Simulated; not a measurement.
# InP: levels of theory

The task, for InP: compare levels of theory.

Program: an electronic-structure code. Level of theory: DFT PBE, spin-orbit coupling, plane waves, PAW, and further levels as typed in the inputs. These are calculated values, not measurements.

**What was measured.**

A printed reference work, data compilation reports, for a bulk crystal of InP at 1.6 K: band gap 1.4236 eV (direct).

The runs below are set against these values where they give the same quantity.

### Step 1. The system as given

It takes space group F-43m (No. 216, cubic). Conventional cell: a = 5.869 Å, b = 5.869 Å, c = 5.869 Å, α = 90.00°, β = 90.00°, γ = 90.00°. Around In (site symmetry -43m) lie 4 P at 2.54 Å. P (site symmetry -43m) is surrounded by 4 In at 2.54 Å.

Coordinates:

```
In P
1.0
     0.00000    2.93450    2.93450
     2.93450    0.00000    2.93450
     2.93450    2.93450    0.00000
In P
1 1
Cartesian
  0.0000 0.0000 0.0000
  1.4672 1.4672 1.4672
```

### Step 2. Single point: InP

Contents of input.yaml:

```yaml
crystal:
  lattice:
    - [0.0, 2.9345, 2.9345]
    - [2.9345, 0.0, 2.9345]
    - [2.9345, 2.9345, 0.0]
  atoms:
    - { symbol: In, position: [0.0, 0.0, 0.0] }
    - { symbol: P, position: [0.25, 0.25, 0.25] }
scf:
  occupations: { method: gaussian, width: 0.03 }
output:
  eigenstates:
    kpoints:
      - [0.0, 0.0, 0.0]
      - [0.05, 0.05, 0.05]
      - [0.1, 0.1, 0.1]
      - [0.15, 0.15, 0.15]
      - [0.2, 0.2, 0.2]
      - [0.25, 0.25, 0.25]
      - [0.3, 0.3, 0.3]
      - [0.35, 0.35, 0.35]
      - [0.4, 0.4, 0.4]
      - [0.45, 0.45, 0.45]
      - [0.5, 0.5, 0.5]
      - [0.5, 0.5, 0.0]
      - [0.25, 0.5, 0.5]
      - [0.2, 0.45, 0.45]
      - [0.3, 0.55, 0.55]
hamiltonian:
  xc: pbe
kpoints:
  mp_grid: { grid: [10, 10, 10] }
magnetization:
  noncollinear: true
  spin_orbit: true
```

On the command line:

```bash
> dft run input.yaml --threads 4 --pin off --max-ram 10240MiB --backend cpu --events-out ev --progress --plain --runs-dir out
```

The program printed, cut to the lines that bear on the results:

```text
Warning: RAYON_NUM_THREADS=4 ignored (pool sized by the plan → 4); use --threads N
[...]
Pseudopotentials: kind: paw_fr
Pseudopotential: In, paw_fr, valence charge 13, recommended cutoff 420 eV (normal), In.paw#standard-fr
Pseudopotential: P, paw_fr, valence charge 5, recommended cutoff 420 eV (normal), P.paw#standard-fr
Functional definition: PBE
[...]
non-collinear run that drives no moment, with spin-orbit: no starting moment large enough to seed its density (crystal.atoms[].spin), no starting occupations that ask for one, no magnetisation constraint and no magnetic field, so the semilocal B_xc is pinned to zero
Crystal: 2 atoms, lattice volume = 50.540 Å³
Basis set: ecut = 420 eV, 965 PW (Γ)
Bands: 26, of which v1, the nominal top of the filled ones, is band 18 counted from 1 (17 counted from 0)
Symmetry: 24 space group operations + 24 with time reversal
Magnetic group: BNS 216.75 (UNI 1577), of the structure as read, at distance tolerance 3.7e-5 Å
k-points: 47 of 1000 (time reversal used)
Projection manifold: j_resolved (fully-relativistic pseudo-atomic orbitals)
[...]
SCF iter   1: F=—  HF=-6356.135720 eV  |F-HF|=—  |Δ(HF+E_count)|=         —  Δρ=3.48e-2  dr2=8.73e-1  dr2_m=0.00e0 (ungated)  ethr=3.10e-3  |M|=0.00e0 ∫|m|=0.00e0 μB  |m|>n=0.0e0 m-floor=0.0e0 τ_xc=0.0e0  β_m=0.30  ⟨swp⟩=9.2  Hψ=7957  notcnv=0
[...]
SCF iter   7: F=-6355.913061 eV  HF=-6355.913061 eV  |F-HF|=6.99e-9  |Δ(HF+E_count)|=   1.14e-8  Δρ=2.50e-6  dr2=2.71e-9  dr2_m=0.00e0 (ungated)  ethr=5.56e-10  |M|=0.00e0 ∫|m|=0.00e0 μB  |m|>n=0.0e0 m-floor=0.0e0 τ_xc=0.0e0  ⟨swp⟩=10.3  Hψ=4954  notcnv=0
[...]
NSCF: frozen V_eff on 15 k-points
SCF converged after 7 iterations
Magnetization: |M| = 0.0000 μB,  M = (+0.0000, +0.0000, +0.0000) μB
Absolute magnetization: 0.0000 μB (∫|m|)
  site 0: m = (+0.0000, +0.0000, +0.0000) μB, |m| = 0.0000 μB  (R = 1.05 Å)
  site 1: m = (+0.0000, +0.0000, +0.0000) μB, |m| = 0.0000 μB  (R = 1.05 Å)
Free energy (F): -6355.913061 eV
[...]
E sigma→0 (E₀):  -6355.913061 eV
Fermi energy:    7.305210 eV
[...]
--- Band table (eV; the first three rows and the last of 47) ---
  k-point 0: bands = ["-7.6753", "-7.6753", "-7.6753", "-7.6753", "-6.8929", "-6.8929", "-6.7907", "-6.7907", "-6.7907", "-6.7907", "-4.5465", "-4.5465", "6.8732", "6.8732", "6.9721", "6.9721", "6.9721", "6.9721", "7.6374", "7.6374", "10.7217", "10.7217", "11.1769", "11.1769", "11.1769", "11.1769"]
[...]
```

It took 9.2 s on 4 threads of Arm Neoverse N1, shared host; peak memory 0.51 GiB.

### Step 3. Single point: LDA with spin-orbit coupling

Edit input.yaml of step 2 so:

```diff
@@ -29,3 +29,3 @@
 hamiltonian:
-  xc: pbe
+  xc: lda
 kpoints:
```

On the command line:

```bash
> dft run input.yaml --threads 4 --pin off --max-ram 10240MiB --backend cpu --events-out ev --progress --plain --runs-dir out
```

The program printed, cut to the lines that bear on the results:

```text
Warning: RAYON_NUM_THREADS=4 ignored (pool sized by the plan → 4); use --threads N
[...]
[... 3 set-up lines as earlier in the session ...]
Functional definition: SPW92
[...]
non-collinear run that drives no moment, with spin-orbit: no starting moment large enough to seed its density (crystal.atoms[].spin), no starting occupations that ask for one, no magnetisation constraint and no magnetic field, so the semilocal B_xc is pinned to zero
Crystal: 2 atoms, lattice volume = 50.540 Å³
Basis set: ecut = 420 eV, 965 PW (Γ)
Bands: 26, of which v1, the nominal top of the filled ones, is band 18 counted from 1 (17 counted from 0)
[... 1 set-up line as earlier in the session ...]
[...]
Projection manifold: j_resolved (fully-relativistic pseudo-atomic orbitals)
[...]
SCF iter   1: F=—  HF=-6185.646032 eV  |F-HF|=—  |Δ(HF+E_count)|=         —  Δρ=3.22e-2  dr2=7.67e-1  dr2_m=0.00e0 (ungated)  ethr=3.10e-3  |M|=0.00e0 ∫|m|=0.00e0 μB  |m|>n=0.0e0 m-floor=0.0e0 τ_xc=0.0e0  β_m=0.30  ⟨swp⟩=8.8  Hψ=7927  notcnv=0
[...]
SCF iter   6: F=-6185.395614 eV  HF=-6185.395614 eV  |F-HF|=5.23e-8  |Δ(HF+E_count)|=   1.96e-6  Δρ=1.35e-5  dr2=8.06e-8  dr2_m=0.00e0 (ungated)  ethr=5.56e-10  |M|=0.00e0 ∫|m|=0.00e0 μB  |m|>n=0.0e0 m-floor=0.0e0 τ_xc=0.0e0  ⟨swp⟩=9.8  Hψ=5994  notcnv=0
[...]
NSCF: frozen V_eff on 15 k-points
SCF converged after 6 iterations
Magnetization: |M| = 0.0000 μB,  M = (+0.0000, +0.0000, +0.0000) μB
Absolute magnetization: 0.0000 μB (∫|m|)
  site 0: m = (+0.0000, +0.0000, +0.0000) μB, |m| = 0.0000 μB  (R = 1.05 Å)
  site 1: m = (+0.0000, +0.0000, +0.0000) μB, |m| = 0.0000 μB  (R = 1.05 Å)
Free energy (F): -6185.395614 eV
[...]
E sigma→0 (E₀):  -6185.395614 eV
Fermi energy:    6.936084 eV
[...]
--- Band table (eV; the first three rows and the last of 47) ---
[... band rows left out ...]
[...]
```

Run time: 9.7 s. Hardware: 4 threads of Arm Neoverse N1, shared host; peak memory 0.51 GiB.

### Step 4. Single point: r2SCAN with spin-orbit coupling

Edit input.yaml of step 3 so:

```diff
@@ -29,3 +29,3 @@
 hamiltonian:
-  xc: lda
+  xc: r2scan
 kpoints:
```

On the command line:

```bash
> dft run input.yaml --threads 4 --pin off --max-ram 10240MiB --backend cpu --events-out ev --progress --plain --runs-dir out
```

The program printed, cut to the lines that bear on the results:

```text
Warning: RAYON_NUM_THREADS=4 ignored (pool sized by the plan → 4); use --threads N
[...]
[... 1 set-up line as earlier in the session ...]
Pseudopotential: In, paw_fr, valence charge 13, recommended cutoff 500 eV (meta_gga), In.paw#standard-fr
Pseudopotential: P, paw_fr, valence charge 5, recommended cutoff 500 eV (meta_gga), P.paw#standard-fr
Functional definition: r2SCAN
[...]
non-collinear run that drives no moment, with spin-orbit: no starting moment large enough to seed its density (crystal.atoms[].spin), no starting occupations that ask for one, no magnetisation constraint and no magnetic field, so the semilocal B_xc is pinned to zero
Crystal: 2 atoms, lattice volume = 50.540 Å³
Basis set: ecut = 500 eV, 1243 PW (Γ), exchange–correlation on 128×128×128 points (64 copies of the dense FFT grid, shifted against one another)
Bands: 26, of which v1, the nominal top of the filled ones, is band 18 counted from 1 (17 counted from 0)
[...]
SCF iter   1: F=—  HF=-6361.965435 eV  |F-HF|=—  |Δ(HF+E_count)|=         —  Δρ=3.59e-2  dr2=8.12e-1  dr2_τ=4.40e-3  dr2_m=0.00e0 (ungated)  ethr=3.10e-3  |M|=0.00e0 ∫|m|=0.00e0 μB  |m|>n=0.0e0 m-floor=0.0e0 τ_xc=0.0e0  β_m=0.30  ⟨swp⟩=8.8  Hψ=7756  notcnv=0
[...]
SCF iter   7: F=-6361.875841 eV  HF=-6361.875841 eV  |F-HF|=2.02e-10  |Δ(HF+E_count)|=   2.07e-8  Δρ=1.72e-6  dr2=1.54e-9  dr2_τ=2.14e-11  dr2_m=0.00e0 (ungated)  ethr=1.28e-10  |M|=0.00e0 ∫|m|=0.00e0 μB  |m|>n=0.0e0 m-floor=0.0e0 τ_xc=0.0e0  ⟨swp⟩=1.0  Hψ=3323  notcnv=0
[...]
NSCF: frozen V_eff on 15 k-points
SCF converged after 7 iterations
Magnetization: |M| = 0.0000 μB,  M = (+0.0000, +0.0000, +0.0000) μB
Absolute magnetization: 0.0000 μB (∫|m|)
  site 0: m = (+0.0000, +0.0000, +0.0000) μB, |m| = 0.0000 μB  (R = 1.05 Å)
  site 1: m = (+0.0000, +0.0000, +0.0000) μB, |m| = 0.0000 μB  (R = 1.05 Å)
Free energy (F): -6361.875841 eV
[...]
E sigma→0 (E₀):  -6361.875841 eV
Fermi energy:    7.350311 eV
[...]
--- Band table (eV; the first three rows and the last of 47) ---
[... band rows left out ...]
[...]
```

Wall time 22 s (4 threads of Arm Neoverse N1, shared host); peak memory 0.71 GiB.

### Step 5. The runs side by side

| step | level | volume (Å³/atom) | pressure (GPa) | energy (eV) | gap on the mesh (eV) | gap less the measured one (eV) | time |
| --- | --- | --- | --- | --- | --- | --- | --- |
| 2 | PBE with spin-orbit coupling | 25.27 | n/a | -6355.913 | 0.67 | -0.76 | 9.2 s |
| 3 | LDA with spin-orbit coupling | 25.27 | n/a | -6185.396 | 0.43 | -0.99 | 9.7 s |
| 4 | r2SCAN with spin-orbit coupling | 25.27 | n/a | -6361.876 | 1.11 | -0.31 | 22 s |

Totals of different systems or levels have different zeros; only balanced differences at one level mean anything.

What this shows: The gap on the mesh runs from 0.43 eV with LDA with spin-orbit coupling to 1.11 eV with r2SCAN with spin-orbit coupling. The measured gap used in the table is 1.4236 eV (direct; 1.6 K; a printed reference work, data compilation); excitons, temperature and zero-point motion are not in these runs.

These are semilocal Kohn-Sham gaps, which aren't the measured quantity. Such gaps usually fall short of the measured ones.
